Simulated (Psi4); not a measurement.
# doublet [SiH2]+: levels of theory compared

We compute a comparison of 6 runs (U-r2SCAN/aug-cc-pVTZ, UBHLYP/aug-cc-pVTZ, UM06-2X/aug-cc-pVTZ, UM06-L/aug-cc-pVTZ, UPBE0/aug-cc-pVTZ, UTPSS/aug-cc-pVTZ) of doublet [SiH2]+. 

Program for the calculation: Psi4 1.11.

2 further runs of the same task are left out: 2 set aside as unsound or not needed.

**Experimental background.**

Silylene is a bent molecule with a singlet ground state, in which silicon keeps a lone pair of largely s character and binds the two hydrogens mainly through its p orbitals, so that the H–Si–H angle lies close to a right angle. Reference works give this angle as 92.5° [1] and, for the effective r₀ structure, 92.1° [4]; the Si–H bond length is given as 0.1516 nm [1].

The compiled rotational constants of the ground vibrational level are A₀ = 8.096 cm⁻¹, B₀ = 7.021 cm⁻¹ and C₀ = 3.700 cm⁻¹ [4]. Zero-point motion lowers them slightly, by roughly 2% or less, from the constants of the static equilibrium geometry.

The lone pair also governs the lowest singlet excitation, Ã ¹B₁ ← X̃¹A₁, which promotes one of its electrons into the empty out-of-plane p orbital. Laser-induced fluorescence in silane or disilane plasmas uses excitation at 580 nm [5]. This wavelength pumps a single vibronic band, and is neither an absorption maximum nor a vertical excitation energy.

For the energy of forming the molecule from the elements, a reference work gives an enthalpy of 273 ± 2 kJ/mol for the singlet at 298 K [3]. Older compiled values are lower: kinetic work is quoted at 243, 248, 254 ± 5 and 256 ± 5 kJ/mol [1], and another compilation gives 245.2 ± 15 kJ/mol at 298 K [2]. Later work supports a value near 273 kJ/mol, which is therefore the one to set beside a calculation. The comparison requires the singlet state, since the triplet lies well above it. As compiled figures, these values suit a general check of structure and energetics better than a fine test of method.

Sources

[1] a printed reference work, on structures and heats of formation of silylenes
[2] a printed reference work, on heats of formation of free radicals
[3] a printed reference work, on enthalpies of formation of free radicals
[4] a printed reference work, on rotational constants and geometry of small molecules
[5] a printed reference work, on laser-induced fluorescence detection of plasma species

This is context; the session makes no direct comparison.

### Step 1. The system as given

[SiH2]+: 3 atoms, total charge +1, spin state doublet. SMILES of the parent species: `[SiH2]`. Geometry: relaxed at PBE0-D4/def2-TZVP. That shape belongs to the parent species and isn't relaxed for this state.

Bond lengths: Si1–H2 1.525 Å, Si1–H3 1.525 Å. Angles: H2–Si1–H3 91.2°.

### Step 2. A single-point energy at U-r2SCAN/aug-cc-pVTZ (run 1)

Input file h2si.json:

```json
{
 "schema_name": "qcschema_input",
 "schema_version": 1,
 "molecule": {
  "schema_name": "qcschema_molecule",
  "schema_version": 2,
  "symbols": ["Si", "H", "H"],
  "geometry": [-0.92823347, 0.88552566, -0.4036455, 1.58793686, 1.09339554, 0.9873819, -0.65970339, -1.9789212, -0.5837364],
  "molecular_charge": 1,
  "molecular_multiplicity": 2,
  "fix_symmetry": "c1",
  "fix_com": true,
  "fix_orientation": true
 },
 "driver": "energy",
 "model": {
  "method": "r2scan",
  "basis": "aug-cc-pVTZ"
 },
 "keywords": {
  "reference": "uks",
  "puream": true,
  "e_convergence": 1e-09,
  "d_convergence": 1e-08,
  "scf_type": "pk",
  "dft_radial_points": 99,
  "dft_spherical_points": 590,
  "maxiter": 200,
  "scf_properties": ["DIPOLE", "MULLIKEN_CHARGES", "MAYER_INDICES"]
 }
}
```

Started as:

```console
$ psi4 --qcschema h2si.json -n 1 --memory 1600MB
```

stdout:

```text
[...]
  Running in c1 symmetry.
[...]
  Nuclear repulsion =    9.956246047361171
[...]
  Multiplicity = 2
[...]
  Nalpha       = 8
  Nbeta        = 7
[...]
    Number of basis functions: 96
[...]
   @UKS iter   1:  -290.21598241632404    1.97891e-03   2.19896e-03 ADIIS/DIIS
[...]
   @UKS iter   9:  -290.24069351293446   -5.51381e-11   9.69655e-09 DIIS
[...]
   @S^2 Observed:                7.546739183E-01
[...]
    Orbital Energies [Eh]
    ---------------------
    Alpha Occupied:
       1A    -66.214937     2A     -5.572780     3A     -3.922272
       4A     -3.914707     5A     -3.909075     6A     -0.781154
       7A     -0.586894     8A     -0.553331
    Alpha Virtual:
       9A     -0.422737    10A     -0.265896    11A     -0.186198
      12A     -0.128824    13A     -0.122967    14A     -0.118994
      15A     -0.105853    16A     -0.079847    17A     -0.076007
      18A     -0.071545    19A     -0.032226    20A     -0.026764
      21A      0.036435    22A      0.046287    23A      0.051569
      24A      0.074890    25A      0.080059    26A      0.083205
[...]
  @UKS Final Energy:  -290.24069351293446
   => Energetics <=
    Nuclear Repulsion Energy =              9.9562460473611711
    One-Electron Energy =                -416.5529518500295580
    Two-Electron Energy =                 137.6316417827159455
    DFT Exchange-Correlation Energy =     -21.2756294929819809
    Empirical Dispersion Energy =           0.0000000000000000
    VV10 Nonlocal Energy =                  0.0000000000000000
    Total Energy =                       -290.2406935129344561
[...]
 Multipole Moments:
 ------------------------------------------------------------------------------------
     Multipole            Electronic (a.u.)      Nuclear  (a.u.)        Total (a.u.)
 ------------------------------------------------------------------------------------
 L = 1.  Multiply by 2.5417464519 to convert [e a0] to [Debye]
 Dipole X            :         11.1752321          -12.0670351           -0.8918030
 Dipole Y            :        -10.6610614           11.5118336            0.8507722
 Dipole Z            :          4.8595880           -5.2473915           -0.3878035
 Magnitude           :                                                    1.2920981
[...]
  Mulliken Charges: (a.u.)
   Center  Symbol    Alpha    Beta     Spin     Total
       1    SI     6.80792  6.12313  0.68479  1.06895
       2     H     0.59604  0.43844  0.15760 -0.03448
       3     H     0.59604  0.43843  0.15761 -0.03448
   Total alpha =  8.00000, Total beta =  7.00000, Total charge =  1.00000
  Mayer Bond Indices:
  Total Bond Index:
  Irrep: 1 Size: 3 x 3
[...]
```

The result, in JSON:

```text
{
 "driver": "energy",
 "model": {
  "method": "r2scan",
  "basis": "aug-cc-pVTZ"
 },
 "success": true,
 "return_result": -290.24069351293446,
 "properties": {
  "calcinfo_nbasis": 96,
  "calcinfo_nmo": 96,
  "calcinfo_nalpha": 8,
  "calcinfo_nbeta": 7,
  "calcinfo_natom": 3,
  "nuclear_repulsion_energy": 9.956246047361171,
  "return_energy": -290.24069351293446,
  "scf_one_electron_energy": -416.55295185002956,
  "scf_two_electron_energy": 137.63164178271595,
  "scf_xc_energy": -21.27562949298198,
  "scf_dipole_moment": [-0.8918030329277968, 0.8507722264188615, -0.3878035033597671],
  "scf_total_energy": -290.24069351293446,
  "scf_iterations": 9
 }
}
```

It took 19 s on 1 thread of Intel Xeon 6975P-C (Granite Rapids), shared host; peak memory 0.95 GiB.

### Step 3. Energy and gradient at UBHLYP/aug-cc-pVTZ (run 2)

Input file calc.inp:

```
memory 1600 MB

molecule molecule1 {
  1 2
  Si    -0.491200     0.468600    -0.213600
  H      0.840300     0.578600     0.522500
  H     -0.349100    -1.047200    -0.308900
  symmetry c1
  no_reorient
  no_com
}

set globals {
  basis aug-cc-pVTZ
  reference uks
  puream true
  e_convergence 1e-09
  d_convergence 1e-08
  scf_type pk
  dft_radial_points 99
  dft_spherical_points 590
  maxiter 200
}

E, wfn = gradient("bhhlyp", return_wfn=True)
```

Started as:

```console
$ psi4 calc.inp calc.out -n 1
```

calc.out:

```text
[...]
  Running in c1 symmetry.
[...]
  Nuclear repulsion =    9.956246036569164
[...]
  Multiplicity = 2
[...]
  Nalpha       = 8
  Nbeta        = 7
[...]
    Number of basis functions: 96
[...]
   @UKS iter   1:  -290.25544417966239   -1.09321e-01   1.76158e-03 ADIIS/DIIS
[...]
   @UKS iter  10:  -290.27664652567245   -8.29914e-12   2.61619e-09 DIIS
[...]
   @S^2 Observed:                7.563748879E-01
[...]
    Orbital Energies [Eh]
    ---------------------
    Alpha Occupied:
       1A    -67.528791     2A     -5.974670     3A     -4.239620
       4A     -4.239081     5A     -4.231509     6A     -0.885063
       7A     -0.671564     8A     -0.622563
    Alpha Virtual:
       9A     -0.350892    10A     -0.203897    11A     -0.155009
      12A     -0.118797    13A     -0.101860    14A     -0.094872
      15A     -0.094157    16A     -0.092852    17A     -0.087042
      18A     -0.084346    19A     -0.042636    20A     -0.035764
      21A      0.032273    22A      0.043287    23A      0.048975
      24A      0.052338    25A      0.062384    26A      0.079655
[...]
  @UKS Final Energy:  -290.27664652567245
   => Energetics <=
    Nuclear Repulsion Energy =              9.9562460365691638
    One-Electron Energy =                -416.5723884817802514
    Two-Electron Energy =                 127.2776661301055867
    DFT Exchange-Correlation Energy =     -10.9381702105669838
    Empirical Dispersion Energy =           0.0000000000000000
    VV10 Nonlocal Energy =                  0.0000000000000000
    Total Energy =                       -290.2766465256724473
[...]
 Multipole Moments:
 ------------------------------------------------------------------------------------
     Multipole            Electronic (a.u.)      Nuclear  (a.u.)        Total (a.u.)
 ------------------------------------------------------------------------------------
 L = 1.  Multiply by 2.5417464519 to convert [e a0] to [Debye]
 Dipole X            :         11.1591582          -12.0670351           -0.9078770
 Dipole Y            :        -10.6457265           11.5118336            0.8661071
 Dipole Z            :          4.8525982           -5.2473915           -0.3947933
 Magnitude           :                                                    1.3153873
[...]
  -Total Gradient:
     Atom            X                  Y                   Z
    ------   -----------------  -----------------  -----------------
       1       -0.034339153295     0.032766331276    -0.014931688505
       2        0.011714433279    -0.023835336227     0.003653168870
       3        0.022624632586    -0.008930911230     0.011278481663
[...]
```

Wall time 17 s (1 thread of Intel Xeon 6975P-C (Granite Rapids), shared host); peak memory 1 GiB.

### Step 4. A single-point energy at UM06-2X/aug-cc-pVTZ (run 3)

Input file job.json:

```json
{
 "schema_name": "qcschema_input",
 "schema_version": 1,
 "molecule": {
  "schema_name": "qcschema_molecule",
  "schema_version": 2,
  "symbols": ["Si", "H", "H"],
  "geometry": [-0.92823347, 0.88552566, -0.4036455, 1.58793686, 1.09339554, 0.9873819, -0.65970339, -1.9789212, -0.5837364],
  "molecular_charge": 1,
  "molecular_multiplicity": 2,
  "fix_symmetry": "c1"
 },
 "driver": "energy",
 "model": {
  "method": "m06-2x",
  "basis": "aug-cc-pVTZ"
 },
 "keywords": {
  "reference": "uks",
  "puream": true,
  "e_convergence": 1e-09,
  "d_convergence": 1e-08,
  "scf_type": "pk",
  "dft_radial_points": 99,
  "dft_spherical_points": 590,
  "maxiter": 200,
  "scf_properties": ["MAYER_INDICES", "WIBERG_LOWDIN_INDICES", "MULLIKEN_CHARGES"]
 }
}
```

Started as:

```console
$ psi4 --qcschema job.json -n 1 --memory 1600MB
```

stdout:

```text
[...]
  Running in c1 symmetry.
[...]
  Nuclear repulsion =    9.956246047361175
[...]
  Multiplicity = 2
[...]
  Nalpha       = 8
  Nbeta        = 7
[...]
    Number of basis functions: 96
[...]
   @UKS iter   1:  -290.22831635218807   -8.90550e-02   1.92865e-03 DIIS/ADIIS
[...]
   @UKS iter  10:  -290.24965952770316   -7.04858e-12   3.21209e-09 DIIS
[...]
   @S^2 Observed:                7.524667602E-01
[...]
    Orbital Energies [Eh]
    ---------------------
    Alpha Occupied:
       1A    -67.404692     2A     -5.919027     3A     -4.229678
       4A     -4.229538     5A     -4.222736     6A     -0.880034
       7A     -0.667713     8A     -0.617848
    Alpha Virtual:
       9A     -0.357248    10A     -0.203919    11A     -0.158590
      12A     -0.128374    13A     -0.109089    14A     -0.107009
      15A     -0.105146    16A     -0.100093    17A     -0.093846
      18A     -0.093435    19A     -0.056151    20A     -0.041895
      21A      0.017152    22A      0.037120    23A      0.038567
      24A      0.044412    25A      0.050674    26A      0.057844
[...]
  @UKS Final Energy:  -290.24965952770316
   => Energetics <=
    Nuclear Repulsion Energy =              9.9562460473611747
    One-Electron Energy =                -416.5931990702085841
    Two-Electron Energy =                 126.4667995372486189
    DFT Exchange-Correlation Energy =     -10.0795060421043612
    Empirical Dispersion Energy =           0.0000000000000000
    VV10 Nonlocal Energy =                  0.0000000000000000
    Total Energy =                       -290.2496595277031588
[...]
 Multipole Moments:
 ------------------------------------------------------------------------------------
     Multipole            Electronic (a.u.)      Nuclear  (a.u.)        Total (a.u.)
 ------------------------------------------------------------------------------------
 L = 1.  Multiply by 2.5417464519 to convert [e a0] to [Debye]
 Dipole X            :         -1.4939098            1.3986185           -0.0952913
 Dipole Y            :          1.3185268           -1.2344223            0.0841046
 Dipole Z            :         -0.0000000            0.0000000            0.0000000
 Magnitude           :                                                    0.1270984
[...]
  Mulliken Charges: (a.u.)
   Center  Symbol    Alpha    Beta     Spin     Total
       1    SI     6.92490  6.19827  0.72664  0.87683
       2     H     0.53754  0.40087  0.13668  0.06159
       3     H     0.53755  0.40087  0.13669  0.06158
   Total alpha =  8.00000, Total beta =  7.00000, Total charge =  1.00000
  Mayer Bond Indices:
  Total Bond Index:
  Irrep: 1 Size: 3 x 3
[...]
```

The result, in JSON:

```text
{
 "driver": "energy",
 "model": {
  "method": "m06-2x",
  "basis": "aug-cc-pVTZ"
 },
 "success": true,
 "return_result": -290.24965952770316,
 "properties": {
  "calcinfo_nbasis": 96,
  "calcinfo_nmo": 96,
  "calcinfo_nalpha": 8,
  "calcinfo_nbeta": 7,
  "calcinfo_natom": 3,
  "nuclear_repulsion_energy": 9.956246047361175,
  "return_energy": -290.24965952770316,
  "scf_one_electron_energy": -416.5931990702086,
  "scf_two_electron_energy": 126.46679953724862,
  "scf_xc_energy": -10.079506042104361,
  "scf_dipole_moment": [-0.09529129707451944, 0.08410457194749776, 2.0517099518900413e-16],
  "scf_total_energy": -290.24965952770316,
  "scf_iterations": 10
 }
}
```

It took 18 s on 1 thread of Intel Xeon 6975P-C (Granite Rapids), shared host; peak memory 0.95 GiB.

Runs 4 to 5 aren't shown in full; the table further down has their settings and results.

### Step 5. Energy and forces at UTPSS/aug-cc-pVTZ (run 6)

Input file h2si.dat:

```
memory 1600 MB

molecule mol {
  1 2
  Si    -0.491200     0.468600    -0.213600
  H      0.840300     0.578600     0.522500
  H     -0.349100    -1.047200    -0.308900
  symmetry c1
}

set {
  basis                aug-cc-pVTZ
  reference            uks
  puream               true
  e_convergence        1e-09
  d_convergence        1e-08
  scf_type             pk
  dft_radial_points    99
  dft_spherical_points 590
  maxiter              200
}

result, w = gradient("tpss", return_wfn=True)
oeprop(w, "MULLIKEN_CHARGES", "QUADRUPOLE", "LOWDIN_CHARGES")
```

Started as:

```console
$ psi4 -n 1 h2si.dat h2si.out
```

h2si.out:

```text
[...]
  Running in c1 symmetry.
[...]
  Nuclear repulsion =    9.956246036569164
[...]
  Multiplicity = 2
[...]
  Nalpha       = 8
  Nbeta        = 7
[...]
    Number of basis functions: 96
[...]
   @UKS iter   1:  -290.27259154553343    6.16345e-03   2.27906e-03 ADIIS/DIIS
[...]
   @UKS iter   9:  -290.29989539415800   -7.95239e-11   8.47026e-09 DIIS
[...]
   @S^2 Observed:                7.536306750E-01
[...]
  @UKS Final Energy:  -290.29989539415800
   => Energetics <=
    Nuclear Repulsion Energy =              9.9562460365691638
    One-Electron Energy =                -416.5229172114434277
    Two-Electron Energy =                 137.5969584028275676
    DFT Exchange-Correlation Energy =     -21.3301826221113124
    Empirical Dispersion Energy =           0.0000000000000000
    VV10 Nonlocal Energy =                  0.0000000000000000
    Total Energy =                       -290.2998953941579998
[...]
  -Total Gradient:
     Atom            X                  Y                   Z
    ------   -----------------  -----------------  -----------------
       1       -0.031507390156     0.027816059535    -0.000000000000
       2        0.007447676065    -0.023314482365     0.000000000000
       3        0.024059203383    -0.004501128085    -0.000000000000
[...]
 Multipole Moments:
 ------------------------------------------------------------------------------------
     Multipole            Electronic (a.u.)      Nuclear  (a.u.)        Total (a.u.)
 ------------------------------------------------------------------------------------
 L = 1.  Multiply by 2.5417464519 to convert [e a0] to [Debye]
 Dipole X            :         -1.4532642            1.3986185           -0.0546458
 Dipole Y            :          1.2826529           -1.2344223            0.0482306
 Dipole Z            :         -0.0000000            0.0000000           -0.0000000
 Magnitude           :                                                    0.0728859
 L = 2.  Multiply by 1.3450342976 to convert [e a0^2] to [Debye ang]
 Quadrupole XX       :        -15.5162336            7.8384855           -7.6777481
 Quadrupole XY       :         -0.9034647            0.5657881           -0.3376766
[...]
```

It took 27 s on 1 thread of Intel Xeon 6975P-C (Granite Rapids), shared host; peak memory 0.96 GiB.

### Step 6. Overview of the runs

| run | level | task | energy (Eh) | HOMO energy (eV) | LUMO energy (eV) | ⟨S²⟩ | wall time |
| --- | --- | --- | --- | --- | --- | --- | --- |
| 1 | U-r2SCAN/aug-cc-pVTZ | energy | -290.240694 | -15.06 | -12.26 | 0.755 | 19 s |
| 2 | UBHLYP/aug-cc-pVTZ | gradient | -290.276647 | -16.94 | -10.91 | 0.756 | 17 s |
| 3 | UM06-2X/aug-cc-pVTZ | energy | -290.249660 | -16.81 | -11.18 | 0.752 | 18 s |
| 4 | UM06-L/aug-cc-pVTZ | gradient | -290.269925 | -14.81 | -12.90 | 0.752 | 31 s |
| 5 | UPBE0/aug-cc-pVTZ | energy | -290.145990 | -15.88 | -11.78 | 0.754 | 11 s |
| 6 | UTPSS/aug-cc-pVTZ | gradient | -290.299895 | -14.91 | -12.70 | 0.754 | 27 s |

### Step 7. Results

| quantity | value |
| --- | --- |
| run 6: total energy | -290.29990 Eh |
| run 6: HOMO energy (highest over α and β) | -14.91 eV |
| run 6: LUMO energy (lowest over α and β) | -12.70 eV |
| run 6: ⟨S²⟩ | 0.754 |
| run 6: largest force on an atom | 2.161 eV/Å |

Totals of different functionals can't be ranked against each other. All runs together took 2 min, the longest 31 s.
